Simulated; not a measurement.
# YbS (rocksalt): from the first guess to the electronic structure

Task: find the zero-pressure cell of YbS (rocksalt) and describe its electrons.

Computed with an electronic-structure code (DFT r²SCAN, scalar-relativistic, plane waves, PAW (the target; the first runs use scalar-relativistic PBE), unless a step's input says otherwise).

1 further run of the same task is left out (it didn't finish).

**The experiment to reproduce.**

From a printed reference work, data compilation, original work of 1971, for a bulk crystal of YbS: lattice constant a 5.692 Å.

The results are compared with them further down.

## (1) The starting structure

It takes space group Fm-3m (No. 225, cubic). The conventional cell has a = 5.696 Å, b = 5.696 Å, c = 5.696 Å, α = 90.00°, β = 90.00°, γ = 90.00°. Yb (site symmetry m-3m) has 6 S at 2.85 Å as nearest neighbours. Around S (site symmetry m-3m) lie 6 Yb at 2.85 Å.

Coordinates:

```xyz
2
Lattice="0.0000 2.8479 2.8479 2.8479 0.0000 2.8479 2.8479 2.8479 0.0000" Properties=species:S:1:pos:R:3 pbc="T T T"
Yb    2.8479    2.8479    2.8479
S     0.0000    0.0000    0.0000
```

## (2) At the starting volume (PBE, 6×6×6 mesh)

Contents of input.yaml:

```yaml
crystal:
  lattice:
    - [0.0, 2.8479292614, 2.8479292614]
    - [2.8479292614, 0.0, 2.8479292614]
    - [2.8479292614, 2.8479292614, 0.0]
  atoms:
    - { symbol: Yb, position: [0.5, 0.5, 0.5] }
    - { symbol: S, position: [0.0, 0.0, 0.0] }
basis:
  ecutwfc: 420
  ecutrho_ratio: 4
kpoints:
  mp_grid: { grid: [6, 6, 6] }
hamiltonian:
  xc: pbe
scf:
  occupations: { method: gaussian, width: 0.05 }
output:
  forces: true
  stress: true
  eigenvalues: true
```

The run is started by

```sh
$ dft run input.yaml --threads 4 --pin off --max-ram 7168MiB --backend cpu --events-out ev --progress --plain --runs-dir out
```

The log of the run (excerpt; [...] marks lines left out):

```text
Warning: RAYON_NUM_THREADS=4 ignored (pool sized by the plan → 4); use --threads N
[...]
Pseudopotentials: kind: paw
Pseudopotential: Yb, paw, valence charge 24, recommended cutoff 420 eV (normal), Yb.paw
Pseudopotential: S, paw, valence charge 6, recommended cutoff 420 eV (normal), S.paw
Functional definition: PBE
[...]
Crystal: 2 atoms, lattice volume = 46.197 Å³
Basis set: ecut = 420 eV, 893 PW (Γ), exchange–correlation on 54×54×54 points (8 copies of the dense FFT grid, shifted against one another)
Bands: 19, of which v1, the nominal top of the filled ones, is band 15 counted from 1 (14 counted from 0)
Symmetry: 48 space group operations
Space group: Fm-3m (ITA 225), of the structure as read, at distance tolerance 3.6e-5 Å
k-points: 16 of 216
[...]
SCF iter   1: F=—  HF=-14701.301415 eV  |F-HF|=—  |Δ(HF+E_count)|=         —  Δρ=7.80e-3  dr2=2.46e-2  ethr=1.77e-3  ⟨swp⟩=5.4  Hψ=1475  notcnv=0
[...]
SCF iter   6: F=-14701.293913 eV  HF=-14701.293913 eV  |F-HF|=4.83e-8  |Δ(HF+E_count)|=   5.88e-7  Δρ=4.57e-6  dr2=3.17e-9  ethr=3.33e-10  ⟨swp⟩=6.3  Hψ=1588  notcnv=0
[...]
SCF converged after 6 iterations
Free energy (F): -14701.293913 eV
[...]
E sigma→0 (E₀):  -14701.293222 eV
Entropy (-TS):   -0.001382 eV (-0.691 meV/atom)
Fermi energy:    11.909509 eV
[...]
--- Forces (eV/Å), atoms counted from 1 ---
  atom   1  Yb     0.00000000    -0.00000000     0.00000000
  atom   2  S     -0.00000000     0.00000000    -0.00000000
[...]
--- Stress (GPa, compression-positive) ---
       -3.208940      -0.000000       0.000000
       -0.000000      -3.208940       0.000000
       -0.000000      -0.000000      -3.208940
  P = ⅓ Tr σ = -3.2089 GPa (-32.089 kbar)
--- Band table (eV; the first three rows and the last of 16) ---
  k-point 0: bands = ["-39.5780", "-11.9385", "-11.9385", "-11.9385", "-2.1729", "9.0943", "9.0943", "9.0943", "11.6120", "11.7204", "11.7204", "11.7204", "11.9496", "11.9496", "11.9496", "12.8729", "13.5970", "13.5970", "13.5970"]
[...]
```

Run time: 0.39 s. Hardware: 4 threads of Arm Neoverse V2, shared host; peak memory 0.31 GiB.

This gives: volume 23.099 Å³/atom, pressure -3.21 GPa, no gap.

## (3) Next volume: 22.605 Å³/atom (PBE, 6×6×6 mesh)

Edit input.yaml of step 2 so:

```diff
@@ -2,5 +2,5 @@
   lattice:
-    - [0.0, 2.8479292614, 2.8479292614]
-    - [2.8479292614, 0.0, 2.8479292614]
-    - [2.8479292614, 2.8479292614, 0.0]
+    - [0.0, 2.8274741777, 2.8274741777]
+    - [2.8274741777, 0.0, 2.8274741777]
+    - [2.8274741777, 2.8274741777, 0.0]
   atoms:
```

The run is started by

```sh
$ dft run input.yaml --threads 4 --pin off --max-ram 7168MiB --backend cpu --events-out ev --progress --plain --runs-dir out
```

The log of the run (excerpt; [...] marks lines left out):

```text
Warning: RAYON_NUM_THREADS=4 ignored (pool sized by the plan → 4); use --threads N
[...]
[... 4 set-up lines as earlier in the session ...]
[...]
Crystal: 2 atoms, lattice volume = 45.209 Å³
Basis set: ecut = 420 eV, 893 PW (Γ), exchange–correlation on 54×54×54 points (8 copies of the dense FFT grid, shifted against one another)
Bands: 19, of which v1, the nominal top of the filled ones, is band 15 counted from 1 (14 counted from 0)
[... 2 set-up lines as earlier in the session ...]
k-points: 16 of 216
[...]
SCF iter   1: F=—  HF=-14701.317545 eV  |F-HF|=—  |Δ(HF+E_count)|=         —  Δρ=7.27e-3  dr2=2.07e-2  ethr=1.77e-3  ⟨swp⟩=5.6  Hψ=1500  notcnv=0
[...]
SCF iter   6: F=-14701.310587 eV  HF=-14701.310587 eV  |F-HF|=4.04e-8  |Δ(HF+E_count)|=   1.63e-7  Δρ=3.06e-6  dr2=1.49e-9  ethr=3.33e-10  ⟨swp⟩=6.7  Hψ=1596  notcnv=0
[...]
SCF converged after 6 iterations
Free energy (F): -14701.310587 eV
[...]
E sigma→0 (E₀):  -14701.309699 eV
Entropy (-TS):   -0.001776 eV (-0.888 meV/atom)
Fermi energy:    12.179464 eV
[...]
--- Forces (eV/Å), atoms counted from 1 ---
  atom   1  Yb     0.00000000    -0.00000000    -0.00000000
  atom   2  S     -0.00000000     0.00000000    -0.00000000
[...]
--- Stress (GPa, compression-positive) ---
       -2.178880       0.000000       0.000000
        0.000000      -2.178880      -0.000000
       -0.000000      -0.000000      -2.178880
  P = ⅓ Tr σ = -2.1789 GPa (-21.789 kbar)
--- Band table (eV; the first three rows and the last of 16) ---
  k-point 0: bands = ["-39.2760", "-11.6277", "-11.6277", "-11.6277", "-1.9509", "9.3811", "9.3811", "9.3811", "11.8780", "11.9896", "11.9896", "11.9896", "12.2342", "12.2342", "12.2342", "13.3056", "13.8666", "13.8666", "13.8666"]
[...]
```

It took 0.39 s on 4 threads of Arm Neoverse V2, shared host; peak memory 0.31 GiB.

In short: volume 22.605 Å³/atom, pressure -2.18 GPa, a metal on this mesh.

## (4) Next volume: 21.723 Å³/atom (PBE, 6×6×6 mesh)

Edit input.yaml of step 3 so:

```diff
@@ -2,5 +2,5 @@
   lattice:
-    - [0.0, 2.8274741777, 2.8274741777]
-    - [2.8274741777, 0.0, 2.8274741777]
-    - [2.8274741777, 2.8274741777, 0.0]
+    - [0.0, 2.7902096541, 2.7902096541]
+    - [2.7902096541, 0.0, 2.7902096541]
+    - [2.7902096541, 2.7902096541, 0.0]
   atoms:
```

The run is started by

```sh
$ dft run input.yaml --threads 4 --pin off --max-ram 7168MiB --backend cpu --events-out ev --progress --plain --runs-dir out
```

The log of the run (excerpt; [...] marks lines left out):

```text
Warning: RAYON_NUM_THREADS=4 ignored (pool sized by the plan → 4); use --threads N
[...]
[... 4 set-up lines as earlier in the session ...]
[...]
Crystal: 2 atoms, lattice volume = 43.445 Å³
Basis set: ecut = 420 eV, 869 PW (Γ), exchange–correlation on 54×54×54 points (8 copies of the dense FFT grid, shifted against one another)
Bands: 19, of which v1, the nominal top of the filled ones, is band 15 counted from 1 (14 counted from 0)
[... 1 set-up line as earlier in the session ...]
Space group: Fm-3m (ITA 225), of the structure as read, at distance tolerance 3.5e-5 Å
k-points: 16 of 216
[...]
SCF iter   1: F=—  HF=-14701.328389 eV  |F-HF|=—  |Δ(HF+E_count)|=         —  Δρ=5.49e-3  dr2=1.11e-2  ethr=1.77e-3  ⟨swp⟩=5.7  Hψ=1479  notcnv=0
[...]
SCF iter   7: F=-14701.323010 eV  HF=-14701.323010 eV  |F-HF|=1.60e-10  |Δ(HF+E_count)|=   1.72e-8  Δρ=8.23e-7  dr2=2.48e-10  ethr=4.18e-11  ⟨swp⟩=5.0  Hψ=1211  notcnv=0
[...]
SCF converged after 7 iterations
Free energy (F): -14701.323010 eV
[...]
E sigma→0 (E₀):  -14701.321757 eV
Entropy (-TS):   -0.002507 eV (-1.253 meV/atom)
Fermi energy:    12.689439 eV
[...]
--- Forces (eV/Å), atoms counted from 1 ---
  atom   1  Yb     0.00000000    -0.00000000    -0.00000000
  atom   2  S     -0.00000000    -0.00000000     0.00000000
[...]
--- Stress (GPa, compression-positive) ---
        0.001776       0.000000       0.000000
        0.000000       0.001776      -0.000000
       -0.000000       0.000000       0.001776
  P = ⅓ Tr σ = 0.0018 GPa (0.018 kbar)
--- Band table (eV; the first three rows and the last of 16) ---
  k-point 0: bands = ["-38.7060", "-11.0411", "-11.0411", "-11.0411", "-1.5296", "9.9249", "9.9249", "9.9249", "12.3813", "12.4980", "12.4980", "12.4980", "12.7735", "12.7735", "12.7735", "14.1305", "14.3752", "14.3752", "14.3752"]
[...]
```

Wall time 0.42 s (4 threads of Arm Neoverse V2, shared host); peak memory 0.31 GiB.

Result: volume 21.723 Å³/atom, pressure 0.00 GPa, no gap.

## (5) First run at r²SCAN

Edit input.yaml of step 4 so:

```diff
@@ -9,8 +9,8 @@
 basis:
-  ecutwfc: 420
+  ecutwfc: 500
   ecutrho_ratio: 4
 kpoints:
-  mp_grid: { grid: [6, 6, 6] }
+  mp_grid: { grid: [10, 10, 10] }
 hamiltonian:
-  xc: pbe
+  xc: r2scan
 scf:
```

The run is started by

```sh
$ dft run input.yaml --threads 4 --pin off --max-ram 7168MiB --backend cpu --events-out ev --progress --plain --runs-dir out
```

The log of the run (excerpt; [...] marks lines left out):

```text
Warning: RAYON_NUM_THREADS=4 ignored (pool sized by the plan → 4); use --threads N
[...]
[... 1 set-up line as earlier in the session ...]
Pseudopotential: Yb, paw, valence charge 24, recommended cutoff 500 eV (meta_gga), Yb.paw
Pseudopotential: S, paw, valence charge 6, recommended cutoff 500 eV (meta_gga), S.paw
Functional definition: r2SCAN
[...]
Crystal: 2 atoms, lattice volume = 43.445 Å³
Basis set: ecut = 500 eV, 1067 PW (Γ), exchange–correlation on 120×120×120 points (64 copies of the dense FFT grid, shifted against one another)
Bands: 19, of which v1, the nominal top of the filled ones, is band 15 counted from 1 (14 counted from 0)
[... 2 set-up lines as earlier in the session ...]
k-points: 47 of 1000
[...]
SCF iter   1: F=—  HF=-14716.631960 eV  |F-HF|=—  |Δ(HF+E_count)|=         —  Δρ=3.46e-2  dr2=4.41e-1  dr2_τ=8.90e-3  ethr=1.77e-3  ⟨swp⟩=5.4  Hψ=4416  notcnv=0
[...]
SCF iter  12: F=-14716.575430 eV  HF=-14716.575430 eV  |F-HF|=4.78e-10  |Δ(HF+E_count)|=   4.92e-8  Δρ=4.10e-6  dr2=5.31e-9  dr2_τ=5.40e-9  ethr=3.33e-10  ⟨swp⟩=5.9  Hψ=4371  notcnv=0
[...]
SCF converged after 12 iterations
Free energy (F): -14716.575430 eV
[...]
E sigma→0 (E₀):  -14716.575066 eV
Entropy (-TS):   -0.000729 eV (-0.364 meV/atom)
Fermi energy:    12.837518 eV
[...]
--- Forces (eV/Å), atoms counted from 1 ---
  atom   1  Yb     0.00000000    -0.00000000     0.00000000
  atom   2  S     -0.00000000     0.00000000     0.00000000
[...]
--- Stress (GPa, compression-positive) ---
       -0.774542      -0.000000      -0.000000
        0.000000      -0.774542      -0.000000
        0.000000      -0.000000      -0.774542
  P = ⅓ Tr σ = -0.7745 GPa (-7.745 kbar)
--- Band table (eV; the first three rows and the last of 47) ---
  k-point 0: bands = ["-40.2666", "-11.9982", "-11.9982", "-11.9982", "-2.2734", "9.6522", "9.6522", "9.6522", "12.5030", "12.6086", "12.6086", "12.6086", "12.8805", "12.8805", "12.8805", "14.5611", "14.5611", "14.5611", "14.6837"]
[...]
```

Wall time 1.9 s (4 threads of Arm Neoverse V2, shared host); peak memory 0.48 GiB.

In short: volume 21.723 Å³/atom, pressure -0.77 GPa, no gap.

## (6) Volume 21.610 Å³/atom

Edit input.yaml of step 5 so:

```diff
@@ -2,5 +2,5 @@
   lattice:
-    - [0.0, 2.7902096541, 2.7902096541]
-    - [2.7902096541, 0.0, 2.7902096541]
-    - [2.7902096541, 2.7902096541, 0.0]
+    - [0.0, 2.7853988438, 2.7853988438]
+    - [2.7853988438, 0.0, 2.7853988438]
+    - [2.7853988438, 2.7853988438, 0.0]
   atoms:
```

The run is started by

```sh
$ dft run input.yaml --threads 4 --pin off --max-ram 7168MiB --backend cpu --events-out ev --progress --plain --runs-dir out
```

The log of the run (excerpt; [...] marks lines left out):

```text
Warning: RAYON_NUM_THREADS=4 ignored (pool sized by the plan → 4); use --threads N
[...]
[... 4 set-up lines as earlier in the session ...]
[...]
Crystal: 2 atoms, lattice volume = 43.221 Å³
Basis set: ecut = 500 eV, 1067 PW (Γ), exchange–correlation on 120×120×120 points (64 copies of the dense FFT grid, shifted against one another)
Bands: 19, of which v1, the nominal top of the filled ones, is band 15 counted from 1 (14 counted from 0)
[... 2 set-up lines as earlier in the session ...]
k-points: 47 of 1000
[...]
SCF iter   1: F=—  HF=-14716.632004 eV  |F-HF|=—  |Δ(HF+E_count)|=         —  Δρ=3.47e-2  dr2=4.42e-1  dr2_τ=9.16e-3  ethr=1.77e-3  ⟨swp⟩=5.4  Hψ=4414  notcnv=0
[...]
SCF iter  10: F=-14716.576280 eV  HF=-14716.576280 eV  |F-HF|=2.58e-8  |Δ(HF+E_count)|=   3.99e-7  Δρ=5.07e-6  dr2=1.00e-8  dr2_τ=4.53e-10  ethr=3.33e-10  ⟨swp⟩=11.0  Hψ=7101  notcnv=0
[...]
SCF converged after 10 iterations
Free energy (F): -14716.576280 eV
[...]
E sigma→0 (E₀):  -14716.575918 eV
Entropy (-TS):   -0.000723 eV (-0.362 meV/atom)
Fermi energy:    12.909136 eV
[...]
--- Forces (eV/Å), atoms counted from 1 ---
  atom   1  Yb     0.00000000    -0.00000000    -0.00000000
  atom   2  S     -0.00000000    -0.00000000    -0.00000000
[...]
--- Stress (GPa, compression-positive) ---
       -0.438467       0.000000       0.000000
       -0.000000      -0.438467      -0.000000
       -0.000000       0.000000      -0.438467
  P = ⅓ Tr σ = -0.4385 GPa (-4.385 kbar)
--- Band table (eV; the first three rows and the last of 47) ---
  k-point 0: bands = ["-40.1900", "-11.9196", "-11.9196", "-11.9196", "-2.2176", "9.7251", "9.7251", "9.7251", "12.5708", "12.6774", "12.6774", "12.6774", "12.9537", "12.9537", "12.9537", "14.6286", "14.6286", "14.6286", "14.7966", "15.6619", "15.6619", "21.6183", "27.3118"]
[...]
```

It took 2.1 s on 4 threads of Arm Neoverse V2, shared host; peak memory 0.48 GiB.

This gives: volume 21.610 Å³/atom, pressure -0.44 GPa, metallic.

## (7) Volume 21.469 Å³/atom

Edit input.yaml of step 6 so:

```diff
@@ -2,5 +2,5 @@
   lattice:
-    - [0.0, 2.7853988438, 2.7853988438]
-    - [2.7853988438, 0.0, 2.7853988438]
-    - [2.7853988438, 2.7853988438, 0.0]
+    - [0.0, 2.7792982078, 2.7792982078]
+    - [2.7792982078, 0.0, 2.7792982078]
+    - [2.7792982078, 2.7792982078, 0.0]
   atoms:
```

The run is started by

```sh
$ dft run input.yaml --threads 4 --pin off --max-ram 7168MiB --backend cpu --events-out ev --progress --plain --runs-dir out
```

The log of the run (excerpt; [...] marks lines left out):

```text
Warning: RAYON_NUM_THREADS=4 ignored (pool sized by the plan → 4); use --threads N
[...]
[... 4 set-up lines as earlier in the session ...]
[...]
Crystal: 2 atoms, lattice volume = 42.937 Å³
Basis set: ecut = 500 eV, 1067 PW (Γ), exchange–correlation on 120×120×120 points (64 copies of the dense FFT grid, shifted against one another)
Bands: 19, of which v1, the nominal top of the filled ones, is band 15 counted from 1 (14 counted from 0)
[... 2 set-up lines as earlier in the session ...]
k-points: 47 of 1000
[...]
SCF iter   1: F=—  HF=-14716.631335 eV  |F-HF|=—  |Δ(HF+E_count)|=         —  Δρ=3.49e-2  dr2=4.44e-1  dr2_τ=9.51e-3  ethr=1.77e-3  ⟨swp⟩=5.4  Hψ=4416  notcnv=0
[...]
SCF iter  10: F=-14716.576673 eV  HF=-14716.576673 eV  |F-HF|=8.40e-9  |Δ(HF+E_count)|=   3.00e-7  Δρ=2.40e-6  dr2=2.18e-9  dr2_τ=2.83e-10  ethr=3.33e-10  ⟨swp⟩=11.0  Hψ=6987  notcnv=0
[...]
SCF converged after 10 iterations
Free energy (F): -14716.576673 eV
[...]
E sigma→0 (E₀):  -14716.576314 eV
Entropy (-TS):   -0.000718 eV (-0.359 meV/atom)
Fermi energy:    13.000831 eV
[...]
--- Forces (eV/Å), atoms counted from 1 ---
  atom   1  Yb     0.00000000    -0.00000000    -0.00000000
  atom   2  S     -0.00000000     0.00000000     0.00000000
[...]
--- Stress (GPa, compression-positive) ---
       -0.001958       0.000000      -0.000000
        0.000000      -0.001958      -0.000000
        0.000000      -0.000000      -0.001958
  P = ⅓ Tr σ = -0.0020 GPa (-0.020 kbar)
--- Band table (eV; the first three rows and the last of 47) ---
  k-point 0: bands = ["-40.0922", "-11.8193", "-11.8193", "-11.8193", "-2.1462", "9.8181", "9.8181", "9.8181", "12.6575", "12.7656", "12.7656", "12.7656", "13.0475", "13.0475", "13.0475", "14.7147", "14.7147", "14.7147", "14.9410", "15.7531", "15.7531", "21.7329", "27.4677"]
[...]
```

It took 2.1 s on 4 threads of Arm Neoverse V2, shared host; peak memory 0.48 GiB.

In short: volume 21.469 Å³/atom, pressure 0.00 GPa, a metal on this mesh.

## (8) The way to zero pressure

```csv
step,level,mesh,relaxed,volume (Å³/atom),pressure (GPa)
2,PBE,6×6×6,nothing,23.099,-3.21
3,PBE,6×6×6,nothing,22.605,-2.18
4,PBE,6×6×6,nothing,21.723,0.00
5,r²SCAN,10×10×10,nothing,21.723,-0.77
6,r²SCAN,10×10×10,nothing,21.610,-0.44
7,r²SCAN,10×10×10,nothing,21.469,0.00
```

The cell before and after:

| cell as typed | before | after | change |
| --- | --- | --- | --- |
| a (Å) | 4.028 | 3.931 | -2.4 % |
| b (Å) | 4.028 | 3.931 | -2.4 % |
| c (Å) | 4.028 | 3.931 | -2.4 % |
| volume (Å³/atom) | 23.099 | 21.469 | -7.1 % |
| shortest distance (Å) | 2.848 | 2.779 | -2.4 % |
| space group | Fm-3m | Fm-3m | same |

(Part 1 of 2 ends here.)
